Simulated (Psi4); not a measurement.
# NaF (SMILES [F][Na]) at MP2/cc-pVTZ, part 2 of 2

Psi4 1.11. Earlier steps stand in the parts before.

### 3 The triplet

Contents of job.py:

```python
import psi4

psi4.set_memory('1600 MB')
psi4.set_num_threads(1)
psi4.set_output_file('run.log', False)

mol = psi4.geometry("""
0 3
F     -0.804100     0.240100    -0.422400
Na     0.833600    -0.300300     0.426500
symmetry c1
""")

psi4.set_options({
    'basis': 'cc-pVTZ',
    'reference': 'uhf',
    'puream': True,
    'e_convergence': 1e-09,
    'd_convergence': 1e-08,
    'scf_type': 'pk',
    'num_frozen_docc': 2,
    'mp2_type': 'conv',
    'maxiter': 100,
})

result = psi4.energy('mp2', molecule=mol)
print(f'total energy {result:.8f} hartree = {result * 27.211386:.5f} eV')
```

Run with:

```console
python job.py
```

run.log:

```text
h
    h
    h

    -----------------------------------------------------------------------

    Memory:     1.5 GiB
    Threads:    1
                ecpint, einsums, f̶o̶r̶t̶e̶, gauxc, gcp, g̶d̶m̶a̶, geometric, g̶p̶u̶_̶d̶f̶c̶c̶,
                i̶n̶t̶e̶g̶r̶a̶t̶o̶r̶x̶x̶, i̶p̶i̶, libefp, m̶d̶i̶, m̶p̶2̶d̶, m̶r̶c̶c̶, ooo,
                o̶p̶e̶n̶f̶e̶r̶m̶i̶o̶n̶p̶s̶i̶4̶, pcmsolver, p̶s̶i̶4̶f̶o̶c̶k̶c̶i̶, p̶s̶i̶x̶a̶s̶,
                p̶y̶e̶i̶n̶s̶u̶m̶s̶, r̶e̶s̶p̶, s̶i̶m̶i̶n̶t̶, s̶n̶s̶m̶p̶2̶,
                v̶2̶r̶d̶m̶_̶c̶a̶s̶s̶c̶f̶

   => Loading Basis Set <=

    Name: CC-PVTZ
    Role: ORBITAL
    Keyword: BASIS

         ---------------------------------------------------------
                                   SCF
                              UHF Reference
                        1 Threads,   1525 MiB Core
         ---------------------------------------------------------

  ==> Geometry <==

    Molecular point group: c1
    Full point group: C_inf_v

    Geometry (in Angstrom), charge = 0, multiplicity = 3:

       Center              X                  Y                   Z               Mass
    ------------   -----------------  -----------------  -----------------  -----------------
         F            0.000000000000    -0.000000000000    -1.052443233637    18.998403162730
         NA          -0.000000000000     0.000000000000     0.869723424070    22.989769282000

  Running in c1 symmetry.

  Rotational constants: A = ************  B =      0.43862  C =      0.43862 [cm^-1]
  Rotational constants: A = ************  B =  13149.53453  C =  13149.53453 [MHz]
  Nuclear repulsion =   27.254943605581587

  Charge       = 0
  Multiplicity = 3
  Electrons    = 20
  Nalpha       = 11
  Nbeta        = 9

  ==> Algorithm <==

  SCF Algorithm Type is PK.
  DIIS enabled.
  MOM disabled.
  Fractional occupation disabled.
  Guess Type is SAD.
  Energy threshold   = 1.00e-09
  Density threshold  = 1.00e-08
  Integral threshold = 1.00e-12

  ==> Primary Basis <==

  Basis Set: CC-PVTZ
    Blend: CC-PVTZ
    Number of shells: 22
    Number of basis functions: 64
    Number of Cartesian functions: 74
    Spherical Harmonics?: true
    Max angular momentum: 3

  ==> Integral Setup <==

  Using in-core PK algorithm.
   Calculation information:
      Number of atoms:                   2
      Number of AO shells:              22
      Number of primitives:            101
      Number of atomic orbitals:        74
      Number of basis functions:        64

      Integral cutoff                 1.00e-12
      Number of threads:                 1

  Performing in-core PK
  Using 4328480 doubles for integral storage.
  We computed 32122 shell quartets total.
  Whereas there are 32131 unique shell quartets.

  ==> DiskJK: Disk-Based J/K Matrices <==

    J tasked:                  Yes
    K tasked:                  Yes
    wK tasked:                  No
    Memory [MiB]:             1144
    Schwarz Cutoff:          1E-12

  Minimum eigenvalue in the overlap matrix is 1.1732347028E-03.
  Reciprocal condition number of the overlap matrix is 3.4081947005E-04.
    Using symmetric orthogonalization.

  ==> Pre-Iterations <==

  SCF Guess: Superposition of Atomic Densities via on-the-fly atomic UHF (no occupation information).

   -------------------------
    Irrep   Nso     Nmo
   -------------------------
     A         64      64
   -------------------------
    Total      64      64
   -------------------------

  ==> Iterations <==

                        Total Energy        Delta E     RMS |[F,P]|

   @UHF iter SAD:  -260.62546599330506   -2.60625e+02   0.00000e+00
   @UHF iter   1:  -261.22638462093181   -6.00919e-01   2.76544e-03 ADIIS/DIIS
   @UHF iter   2:  -261.23587343463407   -9.48881e-03   8.76309e-04 ADIIS/DIIS
   @UHF iter   3:  -261.23707358942499   -1.20015e-03   3.08411e-04 ADIIS/DIIS
   @UHF iter   4:  -261.23732914513664   -2.55556e-04   8.39292e-05 DIIS
   @UHF iter   5:  -261.23738278265057   -5.36375e-05   2.01462e-05 DIIS
   @UHF iter   6:  -261.23738594020887   -3.15756e-06   3.51174e-06 DIIS
   @UHF iter   7:  -261.23738600023648   -6.00276e-08   7.96733e-07 DIIS
   @UHF iter   8:  -261.23738600229393   -2.05745e-09   9.29841e-08 DIIS
   @UHF iter   9:  -261.23738600239932   -1.05388e-10   3.15409e-08 DIIS
   @UHF iter  10:  -261.23738600241717   -1.78488e-11   4.82979e-09 DIIS
  Energy and wave function converged.

  ==> Post-Iterations <==

   @Spin Contamination Metric:   3.538666001E-03
   @S^2 Expected:                2.000000000E+00
   @S^2 Observed:                2.003538666E+00
   @S   Expected:                1.000000000E+00
   @S   Observed:                1.000000000E+00

    Orbital Energies [Eh]
    ---------------------

    Alpha Occupied:

       1A    -40.472639     2A    -26.488928     3A     -2.800686
       4A     -1.765608     5A     -1.521004     6A     -1.519270
       7A     -1.518859     8A     -0.927186     9A     -0.823007
      10A     -0.813797    11A     -0.167294

    Alpha Virtual:

      12A      0.016901    13A      0.018496    14A      0.023561
      15A      0.083061    16A      0.085452    17A      0.092046
      18A      0.122677    19A      0.165469    20A      0.165510
      21A      0.173433    22A      0.178598    23A      0.194325
      24A      0.312693    25A      0.315833    26A      0.360911
      27A      0.504446    28A      0.504490    29A      0.516419
      30A      0.516424    31A      0.530596    32A      0.532963
      33A      0.535679    34A      0.539531    35A      0.539547
      36A      0.562324    37A      0.575408    38A      0.652329
      39A      1.035936    40A      1.063934    41A      1.107661
      42A      1.676890    43A      2.014474    44A      2.132323
      45A      2.134827    46A      2.233088    47A      2.288368
      48A      2.289828    49A      5.009984    50A      5.090965
      51A      5.095767    52A      7.166000    53A      7.175415
      54A      7.179717    55A      7.208686    56A      7.210331
      57A      7.261742    58A      7.263093    59A      8.622562
      60A      8.647406    61A      8.711698    62A      8.726736
      63A      8.791464    64A     11.496862

    Beta Occupied:

       1A    -40.470550     2A    -26.440477     3A     -2.795085
       4A     -1.581806     5A     -1.517268     6A     -1.517187
       7A     -1.506307     8A     -0.770332     9A     -0.762261

    Beta Virtual:

      10A     -0.034553    11A      0.023472    12A      0.031356
      13A      0.033708    14A      0.034068    15A      0.113400
      16A      0.122093    17A      0.124734    18A      0.157695
      19A      0.182812    20A      0.182843    21A      0.195554
      22A      0.209415    23A      0.212529    24A      0.336587
      25A      0.339168    26A      0.385110    27A      0.518184
      28A      0.518247    29A      0.530387    30A      0.530388
      31A      0.549544    32A      0.550553    33A      0.552962
      34A      0.556287    35A      0.556296    36A      0.587681
      37A      0.608435    38A      0.670572    39A      1.053535
      40A      1.122368    41A      1.193611    42A      1.694928
      43A      2.060552    44A      2.223226    45A      2.225648
      46A      2.296771    47A      2.325172    48A      2.325834
      49A      5.118169    50A      5.122427    51A      5.185615
      52A      7.247933    53A      7.249964    54A      7.254058
      55A      7.259307    56A      7.259921    57A      7.268643
      58A      7.270014    59A      8.749185    60A      8.765168
      61A      8.770159    62A      8.813721    63A      8.828642
      64A     11.545923

    Final Occupation by Irrep:
              A
    DOCC [     9 ]
    SOCC [     2 ]
    NA   [    11 ]
    NB   [     9 ]

  @UHF Final Energy:  -261.23738600241717

   => Energetics <=

    Nuclear Repulsion Energy =             27.2549436055815875
    One-Electron Energy =                -420.8051112208996187
    Two-Electron Energy =                 132.3127816129008920
    Total Energy =                       -261.2373860024171677

  UHF NO Occupations:
  HONO-2 :    9  A 1.9987091
  HONO-1 :   10  A 1.0000000
  HONO-0 :   11  A 1.0000000
  LUNO+0 :   12  A 0.0012909
  LUNO+1 :   13  A 0.0002327
  LUNO+2 :   14  A 0.0002255
  LUNO+3 :   15  A 0.0000076

Computation Completed

Properties will be evaluated at   0.000000,   0.000000,   0.000000 [a0]

Properties computed using the SCF density matrix

 Multipole Moments:

 ------------------------------------------------------------------------------------
     Multipole            Electronic (a.u.)      Nuclear  (a.u.)        Total (a.u.)
 ------------------------------------------------------------------------------------

 L = 1.  Multiply by 2.5417464519 to convert [e a0] to [Debye]
 Dipole X            :         -0.0000000           -0.0000000           -0.0000000
 Dipole Y            :          0.0000000            0.0000000            0.0000000
 Dipole Z            :         -1.2416393            0.1794646           -1.0621747
 Magnitude           :                                                    1.0621747

 ------------------------------------------------------------------------------------

	total time  =          5 seconds =       0.08 minutes
 MINTS: Wrapper to libmints.

   Calculation information:
      Number of threads:                 1
      Number of atoms:                   2
      Number of AO shells:              22
      Number of SO shells:              22
      Number of primitives:            101
      Number of atomic orbitals:        74
      Number of basis functions:        64

      Number of irreps:                  1
      Integral cutoff                 1.00e-12
      Number of functions per irrep: [  64 ]

 OEINTS: Overlap, kinetic, potential, dipole, and quadrupole integrals
         stored in file 35.

      Computing two-electron integrals...done
      Computed 436370 non-zero two-electron integrals.
        Stored in file 33.

  Module OCC Options:
  ----------------------------------------------------------------------------
  ACTIVE                        => (empty)
  BASIS_RELATIVISTIC            => (empty)
  BENCH                         => (empty)
  CACHELEVEL                    => (empty)
  CCL_ENERGY                    => (empty)
  CC_MAXITER                    => (empty)
  CC_TYPE                       => (empty)
  CEPA_OS_SCALE                 => (empty)
  CEPA_SOS_SCALE                => (empty)
  CEPA_SS_SCALE                 => (empty)
  CEPA_TYPE                     => (empty)
  CI_TYPE                       => (empty)
  CUBEPROP_BASIS_FUNCTIONS      => (empty)
  CUBEPROP_FILEPATH             => (empty)
  CUBEPROP_ISOCONTOUR_THRESHOLD => (empty)
  CUBEPROP_ORBITALS             => (empty)
  CUBEPROP_TASKS                => (empty)
  CUBIC_BASIS_TOLERANCE         => (empty)
  CUBIC_BLOCK_MAX_POINTS        => (empty)
  CUBIC_GRID_OVERAGE            => (empty)
  CUBIC_GRID_SPACING            => (empty)
  CUTOFF                        => (empty)
  DDX                           => (empty)
  DEBUG                         => (empty)
  DERTYPE                       => (empty)
  DF_BASIS_CC                   => (empty)
  DIE_IF_NOT_CONVERGED          => (empty)
  DIIS_MAX_VECS                 => (empty)
  DIIS_MIN_VECS                 => (empty)
  DKH_ORDER                     => (empty)
  DOCC                          => (empty)
  DO_DIIS                       => (empty)
  DO_LEVEL_SHIFT                => (empty)
  DO_SCS                        => (empty)
  DO_SOS                        => (empty)
  E3_SCALE                      => (empty)
  EA_POLES                      => (empty)
  EKT_EA                        => (empty)
  EKT_IP                        => (empty)
  EP_EA_POLES                   => (empty)
  EP_IP_POLES                   => (empty)
  EP_MAXITER                    => (empty)
  EXTERNAL_POTENTIAL_SYMMETRY   => (empty)
  E_CONVERGENCE                 => 1e-09           !
  FREEZE_CORE                   => (empty)
  FREEZE_CORE_POLICY            => (empty)
  FROZEN_DOCC                   => (empty)
  FROZEN_UOCC                   => (empty)
  INTEGRAL_PACKAGE              => (empty)
  IP_POLES                      => (empty)
  LEVEL_SHIFT                   => (empty)
  LITERAL_CFOUR                 => (empty)
  LS_THC_BASIS_TOLERANCE        => (empty)
  LS_THC_DF                     => (empty)
  LS_THC_PRUNING_SCHEME         => (empty)
  LS_THC_RADIAL_POINTS          => (empty)
  LS_THC_SPHERICAL_POINTS       => (empty)
  LS_THC_S_EPSILON              => (empty)
  LS_THC_WEIGHTS_TOLERANCE      => (empty)
  MAT_NUM_COLUMN_PRINT          => (empty)
  MAX_MOGRAD_CONVERGENCE        => (empty)
  MAX_RADIAL_MOMENT             => (empty)
  MBIS_D_CONVERGENCE            => (empty)
  MBIS_MAXITER                  => (empty)
  MBIS_PRUNING_SCHEME           => (empty)
  MBIS_RADIAL_POINTS            => (empty)
  MBIS_SPHERICAL_POINTS         => (empty)
  MOGRAD_DAMPING                => (empty)
  MOLDEN_WITH_VIRTUAL           => (empty)
  MO_MAXITER                    => (empty)
  MO_READ                       => (empty)
  MO_STEP_MAX                   => (empty)
  MO_WRITE                      => (empty)
  MP2_OS_SCALE                  => (empty)
  MP2_SOS_SCALE                 => (empty)
  MP2_SOS_SCALE2                => (empty)
  MP2_SS_SCALE                  => (empty)
  MP2_TYPE                      => CONV            !
  MP_TYPE                       => (empty)
  NAT_ORBS                      => (empty)
  NUM_FROZEN_DOCC               => 2               !
  NUM_FROZEN_UOCC               => (empty)
  NUM_GPUS                      => (empty)
  OCC_ORBS_PRINT                => (empty)
  OEPROP                        => (empty)
  OPT_METHOD                    => (empty)
  ORBITAL_OPTIMIZER_PACKAGE     => (empty)
  ORB_OPT                       => FALSE           !
  ORB_RESP_SOLVER               => (empty)
  ORTH_TYPE                     => (empty)
  OS_SCALE                      => (empty)
  PARENT_SYMMETRY               => (empty)
  PCG_BETA_TYPE                 => (empty)
  PCG_CONVERGENCE               => (empty)
  PCG_MAXITER                   => (empty)
  PCM                           => (empty)
  PE                            => (empty)
  PRINT                         => (empty)
  PRINT_NOONS                   => (empty)
  PROPERTIES                    => (empty)
  PROPERTIES_ORIGIN             => (empty)
  PUREAM                        => TRUE            !
  QC_MODULE                     => (empty)
  RAS1                          => (empty)
  RAS2                          => (empty)
  RAS3                          => (empty)
  RAS4                          => (empty)
  RELATIVISTIC                  => (empty)
  RELAXED                       => (empty)
  REMP_A                        => (empty)
  RESTRICTED_DOCC               => (empty)
  RESTRICTED_UOCC               => (empty)
  RMS_MOGRAD_CONVERGENCE        => (empty)
  R_CONVERGENCE                 => (empty)
  SCF_TYPE                      => PK              !
  SCREENING                     => (empty)
  SCS_TYPE                      => (empty)
  SOCC                          => (empty)
  SOS_TYPE                      => (empty)
  SPIN_SCALE_TYPE               => NONE            !
  SS_SCALE                      => (empty)
  SYMMETRIZE                    => (empty)
  TPDM_ABCD_TYPE                => (empty)
  WFN                           => (empty)
  WFN_TYPE                      => OMP2            !
  WRITER_FILE_LABEL             => (empty)
  ZORA_BASIS_TOLERANCE          => (empty)
  ZORA_NR_DEBUG                 => (empty)
  ZORA_PRUNING_SCHEME           => (empty)
  ZORA_RADIAL_POINTS            => (empty)
  ZORA_SPHERICAL_POINTS         => (empty)

 ==============================================================================
 ==============================================================================
 ==============================================================================

                             MP2

 ==============================================================================
 ==============================================================================
 ==============================================================================

	MO spaces per irreps...

	IRREP   FC   AOCC  BOCC  AVIR    BVIR  FV
	==========================================
	   A     2     9     7    53     55     0
	==========================================

	Computing MP2 energy using SCF MOs (Canonical MP2)...
	==============================================================================
	Nuclear Repulsion Energy (a.u.)    :    27.25494360558159
	SCF Energy (a.u.)                  :  -261.23738600241717
	REF Energy (a.u.)                  :  -261.23738600241717
	Alpha-Alpha Contribution (a.u.)    :    -0.03541220383602
	Alpha-Beta Contribution (a.u.)     :    -0.16046315121158
	Beta-Beta Contribution (a.u.)      :    -0.01671819998190
	Scaled_SS Correlation Energy (a.u.):    -0.01737680127264
	Scaled_OS Correlation Energy (a.u.):    -0.19255578145390
	SCS-MP2 Total Energy (a.u.)        :  -261.44731858514371
	SOS-MP2 Total Energy (a.u.)        :  -261.42994178387107
	SCSN-MP2 Total Energy (a.u.)       :  -261.32913551313675
	SCS-MP2-VDW Total Energy (a.u.)    :  -261.46884403787698
	SOS-PI-MP2 Total Energy (a.u.)     :  -261.46203441411336
	MP2 Correlation Energy (a.u.)      :    -0.21259355502950
	MP2 Total Energy (a.u.)            :  -261.44997955744668
	==============================================================================

	total time  =          0 seconds =       0.00 minutes
```

Standard output:

```text
total energy -261.44997956 hartree = -7114.41631 eV
```

Run time: 8.4 s. Hardware: 1 thread of Intel Xeon at 2.80GHz (Skylake/Cascade Lake), shared host; peak memory 0.72 GiB.

### 4 What came out

This closing draws on all 2 parts.

Level: MP2/cc-pVTZ, 2 core orbitals frozen.

```
                                                           quantity          value
                                              singlet: total energy  -261.65664 Eh
                       singlet: HOMO energy (Hartree–Fock orbitals)      -11.54 eV
                       singlet: LUMO energy (Hartree–Fock orbitals)       -0.32 eV
                     singlet: HOMO–LUMO gap (Hartree–Fock orbitals)       11.22 eV
               singlet: correlation energy (2 core orbitals frozen)     -289.3 mEh
                                              triplet: total energy  -261.44998 Eh
triplet: HOMO energy (Hartree–Fock orbitals) (highest over α and β)       -4.55 eV
 triplet: LUMO energy (Hartree–Fock orbitals) (lowest over α and β)       -0.94 eV
               triplet: correlation energy (2 core orbitals frozen)     -212.6 mEh
                         triplet: ⟨S²⟩ of the reference determinant          2.004
                   vertical energy of the triplet above the singlet       5.624 eV
```

**Reading.** At this shape the triplet lies 5.62 eV (543 kJ/mol) above the singlet.
